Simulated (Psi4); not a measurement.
**GeF2 (SMILES [F][Ge][F]): CAM-B3LYP/def2-TZVPP**

What is the vertical ionisation energy of GeF2 at CAM-B3LYP/def2-TZVPP? 

The calculation is run with Psi4 1.11.

1 further run of the same task is left out (set aside as unsound or not needed).

**What is known from experiment.**

Gas-phase and matrix data for the germanium difluoride molecule, GeF₂

All values here are compiled in reference works and describe the single GeF₂ molecule, not the solid difluoride. The structure is the best established part. Microwave spectroscopy of the gas gives an equilibrium Ge–F bond length of 1.7321 Å [3] and an equilibrium F–Ge–F angle of 97.17° [3] or 97.15° [4]. Being equilibrium parameters, they can be set directly beside a computed energy minimum. The electric dipole moment of the gas-phase molecule is 2.61 D [2].

The electronic origin T₀₀ of the lowest-lying ³B₁ state, measured from the ¹A₁ ground state by electronic spectroscopy of the gas, is 30582.7 cm⁻¹ [5]. It connects the vibrational ground levels of the two states and is neither a vertical excitation energy nor a difference between potential minima.

For the molecule held in a matrix, two sets of stretching wavenumbers are compiled. One places the symmetric stretch ν₁ at 692 cm⁻¹ and the antisymmetric stretch ν₃ at 663 cm⁻¹ [6]; the other has 685 and 655 cm⁻¹ [7]. The sets differ by 7 to 8 cm⁻¹, but in both the symmetric stretch is the higher of the two. The bend ν₂ is given as 263 cm⁻¹ [7], a value that may come from gas-phase work rather than from a matrix. Anharmonicity lowers the observed stretching fundamentals by roughly 1% relative to computed harmonic wavenumbers.

The enthalpy of formation of the gas from the elements at 298 K is −574 ± 20 kJ/mol [1]. An uncertainty of that size, about 0.2 eV per molecule, allows only a coarse check on computed energies.

Sources

[1] a printed reference work, on enthalpies of formation of free radicals
[2] a printed reference work, on electric dipole moments of small molecules
[3] a printed reference work, on gas-phase molecular structures, bond lengths and angles
[4] a printed reference work, on gas-phase structures of small inorganic molecules
[5] a printed reference work, on spectroscopy of triatomic heavy carbene analogs
[6] a printed reference work, on vibrational frequencies of triatomic metal halide molecules
[7] a printed reference work, on vibrational frequencies of triatomic metal halides

This is context; the session makes no direct comparison.

### Step 1. The molecule

GeF2 has 3 atoms, charge 0, and is taken as a singlet. SMILES: `[F][Ge][F]`. The shape comes from GFN2-xTB, which is rough for such elements, and wasn't checked as a minimum.

Bond lengths: Ge1–F2 1.800 Å, Ge1–F3 1.798 Å. Angles: F2–Ge1–F3 94.7°.

### Step 2. Energy and gradient at CAM-B3LYP/def2-TZVPP

File input.inp:

```
memory 1600 mb

molecule system {
  0 1
  Ge     0.004500    -0.007920    -0.812340
  F      1.320810    -0.018750     0.415140
  F     -1.325320     0.026670     0.397200
  units angstrom
  symmetry c1
}

set {
  reference rks
  puream true
  e_convergence 1e-09
  d_convergence 1e-08
  scf_type pk
  dft_radial_points 99
  dft_spherical_points 590
}

energy_value, wavefunction = gradient('cam-b3lyp/def2-TZVPP', return_wfn=True)
oeprop(wavefunction, 'MAYER_INDICES', 'QUADRUPOLE', 'LOWDIN_CHARGES')
print_variables()
```

On the command line:

```bash
psi4 -i input.inp -o input.out -n 1
```

input.out:

```text
[...]
  Running in c1 symmetry.
[...]
  Nuclear repulsion =  185.635829571028950
[...]
  Multiplicity = 1
[...]
  Nalpha       = 25
  Nbeta        = 25
[...]
    Number of basis functions: 110
[...]
   @RKS iter   1: -2275.73170741411923   -2.82615e+00   2.61469e-02 ADIIS/DIIS
[...]
   @RKS iter  11: -2276.94100448841073   -3.22871e-11   7.43032e-09 DIIS
[...]
    Orbital Energies [Eh]
    ---------------------
    Doubly Occupied:
       1A   -398.880280     2A    -49.911907     3A    -44.436490
       4A    -44.434423     5A    -44.433434     6A    -24.727785
       7A    -24.727309     8A     -6.356938     9A     -4.534146
      10A     -4.528359    11A     -4.524822    12A     -1.359848
      13A     -1.359682    14A     -1.354130    15A     -1.351155
      16A     -1.346398    17A     -1.229237    18A     -1.204849
      19A     -0.624196    20A     -0.518238    21A     -0.496244
      22A     -0.493174    23A     -0.469115    24A     -0.456571
      25A     -0.389803
[...]
  @RKS Final Energy: -2276.94100448841073
   => Energetics <=
    Nuclear Repulsion Energy =            185.6358295710289497
    One-Electron Energy =               -3543.4152997884298202
    Two-Electron Energy =                1158.2803614327654032
    DFT Exchange-Correlation Energy =     -77.4418957037751738
    Empirical Dispersion Energy =           0.0000000000000000
    VV10 Nonlocal Energy =                  0.0000000000000000
    Total Energy =                      -2276.9410044884107265
[...]
  -Total Gradient:
     Atom            X                  Y                   Z
    ------   -----------------  -----------------  -----------------
       1        0.000243525902    -0.037922127598    -0.000000000000
       2       -0.016985839360     0.019287859636     0.000000000000
       3        0.016741855501     0.018628916953    -0.000000000000
[...]
 Multipole Moments:
 ------------------------------------------------------------------------------------
     Multipole            Electronic (a.u.)      Nuclear  (a.u.)        Total (a.u.)
 ------------------------------------------------------------------------------------
 L = 1.  Multiply by 2.5417464519 to convert [e a0] to [Debye]
 Dipole X            :         -0.0176768            0.0134749           -0.0042019
 Dipole Y            :         -3.5993888            2.3596569           -1.2397318
 Dipole Z            :         -0.0000000            0.0000000           -0.0000000
 Magnitude           :                                                    1.2397390
 L = 2.  Multiply by 1.3450342976 to convert [e a0^2] to [Debye ang]
 Quadrupole XX       :       -135.5848726          112.5558924          -23.0289802
 Quadrupole XY       :          0.4327433           -0.4135311            0.0192122
[...]
```

Run time: 45 s. Hardware: 1 thread of Intel Xeon Platinum 8259CL at 2.50GHz (Skylake/Cascade Lake), shared host; peak memory 0.69 GiB.

### Step 3. The doublet cation: the energy at UCAM-B3LYP/def2-TZVPP

File f2ge.inp:

```
memory 1600 MB

molecule m {
  1 2
  Ge     0.004500    -0.007920    -0.812340
  F      1.320810    -0.018750     0.415140
  F     -1.325320     0.026670     0.397200
  symmetry c1
  no_reorient
  no_com
}

set basis def2-TZVPP
set reference uks
set puream true
set e_convergence 1e-09
set d_convergence 1e-08
set scf_type pk
set dft_radial_points 99
set dft_spherical_points 590
set maxiter 200

energy("cam-b3lyp")
print_variables()
```

On the command line:

```bash
psi4 -i f2ge.inp -o f2ge.out -n 1
```

f2ge.out:

```text
[...]
  Running in c1 symmetry.
[...]
  Nuclear repulsion =  185.635829571028921
[...]
  Multiplicity = 2
[...]
  Nalpha       = 25
  Nbeta        = 24
[...]
    Number of basis functions: 110
[...]
   @UKS iter   1: -2275.39310061673086   -2.48755e+00   2.55143e-02 DIIS/ADIIS
[...]
   @UKS iter  15: -2276.49781140390724   -4.54747e-12   8.01337e-09 DIIS
[...]
   @S^2 Observed:                7.610828030E-01
[...]
    Orbital Energies [Eh]
    ---------------------
    Alpha Occupied:
       1A   -399.228449     2A    -50.256619     3A    -44.781631
       4A    -44.779331     5A    -44.778644     6A    -25.044021
       7A    -25.043977     8A     -6.701522     9A     -4.879050
      10A     -4.871859    11A     -4.869915    12A     -1.702252
      13A     -1.700927    14A     -1.696993    15A     -1.695695
      16A     -1.690252    17A     -1.532481    18A     -1.509782
      19A     -0.932795    20A     -0.828977    21A     -0.788139
      22A     -0.779847    23A     -0.757478    24A     -0.746321
      25A     -0.718143
    Alpha Virtual:
[...]
  @UKS Final Energy: -2276.49781140390724
   => Energetics <=
    Nuclear Repulsion Energy =            185.6358295710289212
    One-Electron Energy =               -3527.3014498781990369
    Two-Electron Energy =                1142.3735633808353214
    DFT Exchange-Correlation Energy =     -77.2057544775720856
    Empirical Dispersion Energy =           0.0000000000000000
    VV10 Nonlocal Energy =                  0.0000000000000000
    Total Energy =                      -2276.4978114039072352
[...]
 Multipole Moments:
 ------------------------------------------------------------------------------------
     Multipole            Electronic (a.u.)      Nuclear  (a.u.)        Total (a.u.)
 ------------------------------------------------------------------------------------
 L = 1.  Multiply by 2.5417464519 to convert [e a0] to [Debye]
 Dipole X            :         -0.1824830            0.1954166            0.0129336
 Dipole Y            :          0.3211462           -0.3442325           -0.0230863
 Dipole Z            :         32.9390507          -35.3073028           -2.3682521
 Magnitude           :                                                    2.3683999
[...]
```

It took 33 s on 1 thread of Intel Xeon Platinum 8259CL at 2.50GHz (Skylake/Cascade Lake), shared host; peak memory 0.69 GiB.

### Step 4. What came out

At CAM-B3LYP/def2-TZVPP:

| quantity | value |
| --- | --- |
| singlet GeF2: total energy | -2276.94100 Eh |
| singlet GeF2: dipole moment | 3.15 D |
| singlet GeF2: HOMO energy | -10.61 eV |
| singlet GeF2: LUMO energy | -1.81 eV |
| singlet GeF2: HOMO–LUMO gap | 8.80 eV |
| singlet GeF2: largest force on an atom | 1.950 eV/Å |
| doublet cation: total energy | -2276.49781 Eh |
| doublet cation: HOMO energy (highest over α and β) | -19.54 eV |
| doublet cation: LUMO energy (lowest over α and β) | -13.53 eV |
| doublet cation: ⟨S²⟩ | 0.761 |
| vertical ionisation energy (to the doublet cation) | 12.060 eV |

**Reading.** The vertical ionisation energy comes to 12.06 eV (1164 kJ/mol). The largest force (singlet GeF2) is 1.95 eV/Å: the shape isn't a stationary point for this species at this level. The negative HOMO energy of the first species, 10.61 eV, lies 1.45 eV below that difference.
